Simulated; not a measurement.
# KI: the cost of one run

Program: an electronic-structure code. Level of theory: DFT, r2SCAN, no spin polarisation, plane waves, PAW. These are calculated values, not measurements.

### 1 The cell

It takes space group Fm-3m (No. 225, cubic). The conventional cell has a = 6.865 Å, b = 6.865 Å, c = 6.865 Å, α = 90.00°, β = 90.00°, γ = 90.00°. K (site symmetry m-3m) is surrounded by 6 I at 3.43 Å. I (site symmetry m-3m) is surrounded by 6 K at 3.43 Å.

In its conventional cell, by symmetry (the run takes the cell typed in the input):

```cif
data_structure
_symmetry_space_group_name_H-M 'Fm-3m'
_symmetry_Int_Tables_number 225
_cell_length_a 6.8646
_cell_length_b 6.8646
_cell_length_c 6.8646
_cell_angle_alpha 90.000
_cell_angle_beta 90.000
_cell_angle_gamma 90.000
_cell_volume 323.48
loop_
_atom_site_label
_atom_site_type_symbol
_atom_site_symmetry_multiplicity
_atom_site_Wyckoff_symbol
_atom_site_fract_x
_atom_site_fract_y
_atom_site_fract_z
_atom_site_occupancy
K1 K 4 a 0.00000 0.00000 0.00000 1
I1 I 4 b 0.50000 0.00000 0.00000 1
```

Its first density is an earlier solution for the same cell, read from a checkpoint.

### 2 The run

Input file input.yaml:

```yaml
crystal:
  lattice:
    - [0.0, 3.432322, 3.432322]
    - [3.432322, 0.0, 3.432322]
    - [3.432322, 3.432322, 0.0]
  atoms:
    - { symbol: K, position: [0.0, 0.0, 0.0] }
    - { symbol: I, position: [0.5, 0.5, 0.5] }
  symmetry: { tolerance: 0.0003 }
kpoints:
  mp_grid: { grid: [7, 7, 7], shift: [0, 0, 0] }
  band_path:
    path:
      - [0.375, 0.375, 0.75]
      - [0.0, 0.0, 0.0]
      - [0.5, 0.5, 0.5]
      - [0.5, 0.25, 0.75]
      - [0.5, 0.0, 0.5]
    npoints: 13
magnetization:
  spin_polarized: false
scf:
  occupations: { method: gaussian, width: 0.0271 }
  lower_state_search: "off"
  max_iter: 200
hamiltonian:
  pseudopotentials: { kind: paw }
  xc: r2scan
basis:
  ecutwfc: 500
  fft_grid_basis: typed
output:
  forces: true
  stress: true
  eigenvalues: true
  bader: true
  populations: true
  elf: true
  write_potential: true
  volumetric_format: npy
  dos:
    e_range: [-12, 8]
    de: 0.05
    projected: { site_lists: { I: [I], K: [K] } }
checkpoint:
  read: saved_state
```

Q: Estimate wall time and peak memory on 1 thread of an x86-64 CPU, shared host.

About 21 s, with a peak of 0.6 GiB.
